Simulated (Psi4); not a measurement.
# SOF2 (thionyl fluoride): levels of theory compared

Wanted: a comparison of 3 runs (wB97X/cc-pVDZ, TPSS/cc-pVTZ, MP2/aug-cc-pVTZ) of SOF2 (thionyl fluoride). 

The results are computed with Psi4 1.11.

2 further runs of the same task are left out: 2 set aside as unsound or not needed.

**Experimental background.**

Rotational spectroscopy of the gas gives, in the A-reduction, $A = 8614.8$ MHz, $B = 8356.95$ MHz and $C = 4952.94$ MHz, as compiled in a reference work [4]. These constants include vibrational averaging, which usually leaves them a few tenths of a percent below those of the static equilibrium structure. That difference far exceeds the last digits quoted, so a calculation without vibrational corrections should not be judged by them.

The molecule is pyramidal, with sulfur at the apex. Compiled bond lengths are $141.2$ pm for S–O [1] and $1.585 \pm 0.005$ Å for S–F [2]. The F–S–O angle is $106.8^\circ$ [1] and the F–S–F angle $92.8 \pm 1^\circ$ [2]. A rigid molecule built from these four values, with the most abundant isotopes, reproduces the three rotational constants to roughly $0.1\,\%$. This shows that the figures are mutually consistent, but not that they are independent.

The total dipole moment is $1.63$ D, also a compiled value [3]. By symmetry it lies in the mirror plane that contains the S–O bond.

The F 1s binding energy depends most on an outside calibration. Gas-phase photoelectron spectroscopy with Mg K$\alpha$ radiation puts it at $693.6$ eV, on a scale where F 1s of CHF$_3$ lies at $694.4$ eV [5]. Any revision of that reference moves the value equally. A Hartree–Fock orbital energy omits the relaxation around the core hole and so overestimates the binding energy.

Sources

[1] a printed reference work, on bond angles and electron pair repulsion in molecules
[2] a printed reference work, on bond lengths and angles of inorganic molecules
[3] a printed reference work, on dielectric and dipole properties of inorganic substances
[4] a printed reference work, on rotational and centrifugal distortion constants of asymmetric rotors
[5] a printed reference work, on fluorine core-level binding energies from photoelectron spectroscopy

This is context; the session makes no direct comparison.

**1. The system as given**

SOF2 has 4 atoms, charge 0, and is taken as a singlet. As SMILES, `O=S(F)F`. Geometry: relaxed at PBE0-D4/def2-TZVP.

Bond lengths: O1–S2 1.419 Å, S2–F3 1.588 Å, S2–F4 1.588 Å. Angles: O1–S2–F3 106.5°, O1–S2–F4 106.4°, F3–S2–F4 93.0°.

**2. Energy and gradient at wB97X/cc-pVDZ (run 1)**

Input file job.in:

```
memory 1.6 GB

molecule system {
  0 1
  O      1.76198064     0.12585576    -1.92336325
  S     -0.28591556    -0.80540127    -0.46430571
  F     -2.12480805     1.51971775     0.00075589
  F      0.64874298    -0.84017224     2.38691307
  units bohr
  symmetry c1
}

set {
  basis                cc-pVDZ
  reference            rks
  puream               true
  e_convergence        1e-09
  d_convergence        1e-08
  scf_type             pk
  dft_radial_points    99
  dft_spherical_points 590
}

e_tot, wfn = gradient('wb97x', return_wfn=True)
oeprop(wfn, 'MULLIKEN_CHARGES', 'QUADRUPOLE', 'MAYER_INDICES')
```

On the command line:

```bash
$ psi4 job.in job.out -n 1
```

job.out:

```text
[...]
  Running in c1 symmetry.
[...]
  Nuclear repulsion =  193.929517276310037
[...]
  Multiplicity = 1
[...]
  Nalpha       = 21
  Nbeta        = 21
[...]
    Number of basis functions: 60
[...]
   @RKS iter   1:  -672.79185082609047    1.13445e-01   1.17382e-02 DIIS/ADIIS
[...]
   @RKS iter  13:  -672.98387901603155    1.13687e-13   2.68729e-09 DIIS
[...]
  @RKS Final Energy:  -672.98387901603155
   => Energetics <=
    Nuclear Repulsion Energy =            193.9295172763100368
    One-Electron Energy =               -1316.1957446255623836
    Two-Electron Energy =                 490.3918969030329436
    DFT Exchange-Correlation Energy =     -41.1095485698120768
    Empirical Dispersion Energy =           0.0000000000000000
    VV10 Nonlocal Energy =                  0.0000000000000000
    Total Energy =                       -672.9838790160315511
[...]
  -Total Gradient:
     Atom            X                  Y                   Z
    ------   -----------------  -----------------  -----------------
       1       -0.034525159458    -0.015415254441     0.024895329635
       2        0.023880318295     0.039436203094     0.011213823910
       3        0.020096533259    -0.024887460160    -0.004893721997
       4       -0.009971162839     0.000711373377    -0.030763274604
[...]
 Multipole Moments:
 ------------------------------------------------------------------------------------
     Multipole            Electronic (a.u.)      Nuclear  (a.u.)        Total (a.u.)
 ------------------------------------------------------------------------------------
 L = 1.  Multiply by 2.5417464519 to convert [e a0] to [Debye]
 Dipole X            :         -1.0819180            0.6345250           -0.4473930
 Dipole Y            :         -0.0734385           -0.4738255           -0.5472640
 Dipole Z            :          1.1847039           -1.2061231           -0.0214192
 Magnitude           :                                                    0.7071896
 L = 2.  Multiply by 1.3450342976 to convert [e a0^2] to [Debye ang]
 Quadrupole XX       :        -91.3437714           70.2380294          -21.1057420
 Quadrupole XY       :         29.3514980          -29.0326166            0.3188814
[...]
  Mulliken Charges: (a.u.)
   Center  Symbol    Alpha    Beta     Spin     Total
       1     O     4.18206  4.18206  0.00000 -0.36412
       2     S     7.54295  7.54295  0.00000  0.91410
       3     F     4.63749  4.63749  0.00000 -0.27498
       4     F     4.63750  4.63750  0.00000 -0.27500
   Total alpha = 21.00000, Total beta = 21.00000, Total charge = -0.00000
  Mayer Bond Indices:
[...]
```

It took 11 s on 1 thread of AMD EPYC 9R45 (Zen 5), shared host; peak memory 0.69 GiB.

**3. Energy and gradient at TPSS/cc-pVTZ (run 2)**

Input file calc.dat:

```
memory 1600 MB

molecule mol {
  0 1
  O
  S 1 r2
  F 2 r3 1 a3
  F 2 r4 1 a4 3 d4

  r2 = 1.418942
  r3 = 1.587883
  a3 = 106.45498
  r4 = 1.587906
  a4 = 106.44924
  d4 = -98.30188
  symmetry c1
}

set reference rks
set puream true
set e_convergence 1e-09
set d_convergence 1e-08
set scf_type pk
set dft_radial_points 99
set dft_spherical_points 590

e_tot, wfn = gradient("tpss/cc-pVTZ", return_wfn=True)
oeprop(wfn, "QUADRUPOLE", "DIPOLE", "MULLIKEN_CHARGES", title="TPSS")
```

On the command line:

```bash
$ psi4 -i calc.dat -o calc.out -n 1
```

calc.out:

```text
[...]
  Running in c1 symmetry.
[...]
  Nuclear repulsion =  193.929513181049799
[...]
  Multiplicity = 1
[...]
  Nalpha       = 21
  Nbeta        = 21
[...]
    Number of basis functions: 124
[...]
   @RKS iter   1:  -673.01318273322386    2.87850e-01   6.98640e-03 ADIIS/DIIS
[...]
   @RKS iter  13:  -673.25478704717239    4.54747e-13   1.00614e-09 DIIS
[...]
  @RKS Final Energy:  -673.25478704717239
   => Energetics <=
    Nuclear Repulsion Energy =            193.9295131810497992
    One-Electron Energy =               -1316.6064194162440799
    Two-Electron Energy =                 504.7405592759320143
    DFT Exchange-Correlation Energy =     -55.3184400879100053
    Empirical Dispersion Energy =           0.0000000000000000
    VV10 Nonlocal Energy =                  0.0000000000000000
    Total Energy =                       -673.2547870471723854
[...]
  -Total Gradient:
     Atom            X                  Y                   Z
    ------   -----------------  -----------------  -----------------
       1       -0.000411258452    -0.000344780749     0.039539175680
       2       -0.023002097199    -0.019911602519    -0.024751445917
       3       -0.000855945234     0.024569082052    -0.007371363740
       4        0.024174610435    -0.004392046756    -0.007375294677
[...]
 Multipole Moments:
 ------------------------------------------------------------------------------------
     Multipole            Electronic (a.u.)      Nuclear  (a.u.)        Total (a.u.)
 ------------------------------------------------------------------------------------
 L = 1.  Multiply by 2.5417464519 to convert [e a0] to [Debye]
 Dipole X            :         -0.5405724            0.8036247            0.2630522
 Dipole Y            :         -0.4674699            0.6948361            0.2273662
 Dipole Z            :          1.4577272           -0.9763481            0.4813790
 Magnitude           :                                                    0.5938162
 L = 2.  Multiply by 1.3450342976 to convert [e a0^2] to [Debye ang]
 Quadrupole XX       :        -77.3076931           57.3617615          -19.9459316
 Quadrupole XY       :         24.4843881          -24.1594118            0.3249763
[...]
  Mulliken Charges: (a.u.)
   Center  Symbol    Alpha    Beta     Spin     Total
       1     O     4.16773  4.16773  0.00000 -0.33547
       2     S     7.62814  7.62814  0.00000  0.74373
       3     F     4.60206  4.60206  0.00000 -0.20412
       4     F     4.60207  4.60207  0.00000 -0.20414
   Total alpha = 21.00000, Total beta = 21.00000, Total charge =  0.00000
    Psi4 run time: 0:00:37.61
```

Run time: 38 s. Hardware: 1 thread of AMD EPYC 9R45 (Zen 5), shared host; peak memory 0.98 GiB.

**4. A single-point energy at MP2/aug-cc-pVTZ (density fitting, density fitting for correlation) (run 3)**

Input file job.in:

```
memory 1.6 GB

molecule {
  O
  S 1 R2
  F 2 R3 1 A3
  F 2 R4 1 A4 3 D4

  R2 = 1.418942
  R3 = 1.587883
  A3 = 106.45498
  R4 = 1.587906
  A4 = 106.44924
  D4 = -98.30188
  no_reorient
  no_com
}

set {
  reference rhf
  scf_type disk_df
  mp2_type df
  orbital_optimizer_package ooo
  df_scf_guess false
  diis_max_vecs 3
}

result = energy('mp2/aug-cc-pVTZ')
print_variables()
```

On the command line:

```bash
$ psi4 job.in job.out -n 1
```

job.out:

```text
[...]
  Running in c1 symmetry.
[...]
  Nuclear repulsion =  193.929513181049799
[...]
  Multiplicity = 1
[...]
  Nalpha       = 21
  Nbeta        = 21
[...]
    Number of basis functions: 188
[...]
   @DF-RHF iter   1:  -671.21123147695357   -6.71211e+02   3.37196e-03 ADIIS+DIIS
[...]
   @DF-RHF iter  18:  -671.36018407539837   -7.04858e-12   4.26031e-09 Converged
[...]
    Orbital Energies [Eh]
    ---------------------
    Doubly Occupied:
       1A    -92.243511     2A    -26.368405     3A    -26.368382
       4A    -20.609874     5A     -9.214720     6A     -6.896001
       7A     -6.895591     8A     -6.892554     9A     -1.713889
      10A     -1.655909    11A     -1.456328    12A     -0.983824
      13A     -0.820994    14A     -0.795731    15A     -0.771690
      16A     -0.722395    17A     -0.707722    18A     -0.688004
      19A     -0.608314    20A     -0.561643    21A     -0.498979
[...]
  @DF-RHF Final Energy:  -671.36018407539632
   => Energetics <=
    Nuclear Repulsion Energy =            193.9295131810497992
    One-Electron Energy =               -1315.6304775101216364
    Two-Electron Energy =                 450.3407802536755753
    Total Energy =                       -671.3601840753963188
[...]
 Multipole Moments:
 ------------------------------------------------------------------------------------
     Multipole            Electronic (a.u.)      Nuclear  (a.u.)        Total (a.u.)
 ------------------------------------------------------------------------------------
 L = 1.  Multiply by 2.5417464519 to convert [e a0] to [Debye]
 Dipole X            :         -0.4285299            0.8036247            0.3750948
 Dipole Y            :         -0.3706001            0.6948361            0.3242360
 Dipole Z            :          1.6246244           -0.9763481            0.6482763
 Magnitude           :                                                    0.8161416
[...]
```

It took 3.6 s on 1 thread of AMD EPYC 9R45 (Zen 5), shared host; peak memory 0.41 GiB.

**5. All runs side by side**

```
run                                                               level      task  integrals  energy (Eh)  dipole moment (D)  HOMO energy (eV)  LUMO energy (eV)  wall time
  1                                                       wB97X/cc-pVDZ  gradient         pk  -672.983879               1.80            -11.72              1.65       11 s
  2                                                        TPSS/cc-pVTZ  gradient         pk  -673.254787               1.51             -8.09             -1.91       38 s
  3  MP2/aug-cc-pVTZ (density fitting, density fitting for correlation)    energy    disk_df  -672.394979                  –            -13.58              1.66      3.6 s
```

**6. Outcome**

```
                                    quantity          value
                         run 3: total energy  -672.39498 Eh
  run 3: HOMO energy (Hartree–Fock orbitals)      -13.58 eV
  run 3: LUMO energy (Hartree–Fock orbitals)        1.66 eV
run 3: HOMO–LUMO gap (Hartree–Fock orbitals)       15.23 eV
                   run 3: correlation energy    -1034.8 mEh
```

What this shows: Totals of different functionals can't be ranked against each other. All runs together took 53 s, the longest 38 s.
